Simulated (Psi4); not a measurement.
**UM06-2X/cc-pVTZ run of PH (SMILES [PH])**

What is the vertical ionisation energy of PH at UM06-2X/cc-pVTZ? 

The calculation is run with Psi4 1.11.

2 further runs of the same task are left out: 1 that didn't finish, 1 set aside as unsound or not needed.

**Experimental background.**

The values here are for the free PH radical in the gas phase and its deuterated form PD, all taken from reference works. For the X ³Σ⁻ ground state, an equilibrium P–H bond length of 1.422 Å is tabulated [2]. Rotational analysis of the emission bands of ³¹P²H gives r₀ = 1.429 Å in the same state and 1.461 Å in the excited A ³Π state [3], so the bond lengthens by 0.032 Å on excitation. The r₀ values are effective lengths for the lowest vibrational level and include zero-point motion, which makes them longer than the equilibrium length by roughly 0.01 Å.

The rotational constants B₀, from the electronic emission spectrum, are 8.412 cm⁻¹ (X ³Σ⁻) and 8.025 cm⁻¹ (A ³Π) for ³¹P¹H, and 4.363 and 4.175 cm⁻¹ for the same two states of ³¹P²H [3]. Deuteration nearly halves B₀ because it almost doubles the reduced mass, while the drop from X to A in both isotopologues reflects the longer bond of the excited state. These constants also refer to the lowest vibrational level, and so lie slightly below the equilibrium constants.

The harmonic frequency ωₑ of the ground state is tabulated as 2380 cm⁻¹ [2], but this is an old value, and later measurements give about 2365 cm⁻¹. The electron affinity of the neutral radical is 1.03 eV [1].

Sources

[1] a printed reference work, on molecular dipole moments, polarizabilities and electron affinities
[2] a printed reference work, on ab initio calculations of small molecule properties
[3] a printed reference work, on spectroscopic constants of diatomic molecules

The runs below aren't set against these values.

## Step 1: The system as given

PH has 2 atoms, charge 0, and is taken as a triplet. As SMILES, `[PH]`. The shape is that of a PBE0-D4/def2-TZVP optimisation.

Bond lengths: P1–H2 1.428 Å.

## Step 2: Energy and gradient at UM06-2X/cc-pVTZ

Input file calc.dat:

```
memory 1600 MB

molecule system {
  0 3
  P      0.000000     0.000000    -0.014610
  H      0.000000     0.000000     1.413680
  symmetry c1
  no_reorient
  no_com
}

set basis cc-pVTZ
set reference uks
set puream true
set e_convergence 1e-09
set d_convergence 1e-08
set scf_type pk
set dft_radial_points 99
set dft_spherical_points 590
set maxiter 100

result, w = gradient("m06-2x", return_wfn=True)
oeprop(w, "DIPOLE", "MULLIKEN_CHARGES", "MAYER_INDICES")
```

On the command line:

```bash
$ psi4 calc.dat calc.out -n 1
```

calc.out:

```text
[...]
  Running in c1 symmetry.
[...]
  Nuclear repulsion =    5.557455530774563
[...]
  Multiplicity = 3
[...]
  Nalpha       = 9
  Nbeta        = 7
[...]
    Number of basis functions: 48
[...]
   @UKS iter   1:  -341.85410808498170   -4.24122e-01   3.79105e-03 DIIS/ADIIS
[...]
   @UKS iter  10:  -341.86585257504538   -1.44382e-11   5.15950e-09 DIIS
[...]
   @S^2 Observed:                2.007108694E+00
[...]
    Orbital Energies [Eh]
    ---------------------
    Alpha Occupied:
       1A    -78.082354     2A     -6.874568     3A     -4.995842
       4A     -4.995842     5A     -4.985862     6A     -0.695708
       7A     -0.402436     8A     -0.301550     9A     -0.301550
    Alpha Virtual:
      10A      0.070411    11A      0.205974    12A      0.295660
      13A      0.295660    14A      0.305210    15A      0.305904
      16A      0.305904    17A      0.315245    18A      0.315245
      19A      0.420860    20A      0.600942    21A      0.842911
      22A      0.842911    23A      1.086521    24A      1.223704
      25A      1.223710    26A      1.232504    27A      1.232504
[...]
  @UKS Final Energy:  -341.86585257504538
   => Energetics <=
    Nuclear Repulsion Energy =              5.5574555307745630
    One-Electron Energy =                -483.3172387225350803
    Two-Electron Energy =                 147.0290850440320298
    DFT Exchange-Correlation Energy =     -11.1351544273169587
    Empirical Dispersion Energy =           0.0000000000000000
    VV10 Nonlocal Energy =                  0.0000000000000000
    Total Energy =                       -341.8658525750454373
[...]
  -Total Gradient:
     Atom            X                  Y                   Z
    ------   -----------------  -----------------  -----------------
       1        0.000000000000    -0.000000000000    -0.003334629837
       2        0.000000000000    -0.000000000000     0.003360395390
[...]
 Multipole Moments:
 ------------------------------------------------------------------------------------
     Multipole            Electronic (a.u.)      Nuclear  (a.u.)        Total (a.u.)
 ------------------------------------------------------------------------------------
 L = 1.  Multiply by 2.5417464519 to convert [e a0] to [Debye]
 Dipole X            :         -0.0000000            0.0000000           -0.0000000
 Dipole Y            :          0.0000000            0.0000000            0.0000000
 Dipole Z            :         -2.0674288            2.2573345            0.1899058
 Magnitude           :                                                    0.1899058
[...]
  Mulliken Charges: (a.u.)
   Center  Symbol    Alpha    Beta     Spin     Total
       1     P     8.55345  6.53282  2.02063 -0.08627
       2     H     0.44655  0.46718 -0.02063  0.08627
   Total alpha =  9.00000, Total beta =  7.00000, Total charge = -0.00000
  Mayer Bond Indices:
  Total Bond Index:
  Irrep: 1 Size: 2 x 2
                 1                   2
[...]
```

Run time: 8.1 s. Hardware: 1 thread of Intel Xeon Platinum 8488C (Sapphire Rapids), shared host; peak memory 0.8 GiB.

## Step 3: The doublet cation: the energy at UM06-2X/cc-pVTZ

Input file hp.inp:

```
memory 1600 MB

molecule molecule1 {
  1 2
  P      0.000000     0.000000    -0.014610
  H      0.000000     0.000000     1.413680
  units angstrom
  symmetry c1
}

set basis cc-pVTZ
set reference uks
set puream true
set e_convergence 1e-09
set d_convergence 1e-08
set scf_type pk
set dft_radial_points 99
set dft_spherical_points 590
set maxiter 100

E, wfn = energy("m06-2x", return_wfn=True)
oeprop(wfn, "DIPOLE", "MULLIKEN_CHARGES", "QUADRUPOLE")
```

On the command line:

```bash
$ psi4 -n 1 hp.inp hp.out
```

hp.out, cut to the lines that bear on the results:

```text
[...]
  Running in c1 symmetry.
[...]
  Nuclear repulsion =    5.557455530774563
[...]
  Multiplicity = 2
[...]
  Nalpha       = 8
  Nbeta        = 7
[...]
    Number of basis functions: 48
[...]
   @UKS iter   1:  -341.47838129567486   -4.83947e-02   3.36891e-03 DIIS/ADIIS
[...]
   @UKS iter  10:  -341.49462303192223   -9.77707e-12   6.39487e-09 DIIS
[...]
   @S^2 Observed:                7.538140426E-01
[...]
  @UKS Final Energy:  -341.49462303192223
   => Energetics <=
    Nuclear Repulsion Energy =              5.5574555307745630
    One-Electron Energy =                -477.4444778881004936
    Two-Electron Energy =                 141.3821632782937741
    DFT Exchange-Correlation Energy =     -10.9897639528900743
    Empirical Dispersion Energy =           0.0000000000000000
    VV10 Nonlocal Energy =                  0.0000000000000000
    Total Energy =                       -341.4946230319222309
[...]
 Multipole Moments:
 ------------------------------------------------------------------------------------
     Multipole            Electronic (a.u.)      Nuclear  (a.u.)        Total (a.u.)
 ------------------------------------------------------------------------------------
 L = 1.  Multiply by 2.5417464519 to convert [e a0] to [Debye]
 Dipole X            :          0.0000000            0.0000000            0.0000000
 Dipole Y            :          0.0000000            0.0000000            0.0000000
 Dipole Z            :         -0.9826022            1.3381952            0.3555930
 Magnitude           :                                                    0.3555930
 L = 2.  Multiply by 1.3450342976 to convert [e a0^2] to [Debye ang]
 Quadrupole XX       :         -7.0261335            0.0000000           -7.0261335
 Quadrupole XY       :         -0.9755918            0.0000000           -0.9755918
[...]
  Mulliken Charges: (a.u.)
   Center  Symbol    Alpha    Beta     Spin     Total
       1     P     7.59989  6.59381  1.00608  0.80630
       2     H     0.40011  0.40619 -0.00608  0.19370
   Total alpha =  8.00000, Total beta =  7.00000, Total charge =  1.00000
    Psi4 run time: 0:00:05.21
```

Wall time 6.3 s (1 thread of Intel Xeon Platinum 8488C (Sapphire Rapids), shared host); peak memory 0.79 GiB.

## Step 4: What came out

Level: UM06-2X/cc-pVTZ.

| quantity | value |
| --- | --- |
| triplet PH: total energy | -341.86585 Eh |
| triplet PH: dipole moment | 0.48 D |
| triplet PH: HOMO energy (highest over α and β) | -8.21 eV |
| triplet PH: LUMO energy (lowest over α and β) | -2.35 eV |
| triplet PH: ⟨S²⟩ | 2.007 |
| triplet PH: largest force on an atom | 0.173 eV/Å |
| doublet cation: total energy | -341.49462 Eh |
| doublet cation: HOMO energy (highest over α and β) | -16.79 eV |
| doublet cation: LUMO energy (lowest over α and β) | -11.89 eV |
| doublet cation: ⟨S²⟩ | 0.754 |
| vertical ionisation energy (to the doublet cation) | 10.102 eV |

**Reading.** The vertical ionisation energy comes to 10.10 eV (975 kJ/mol).
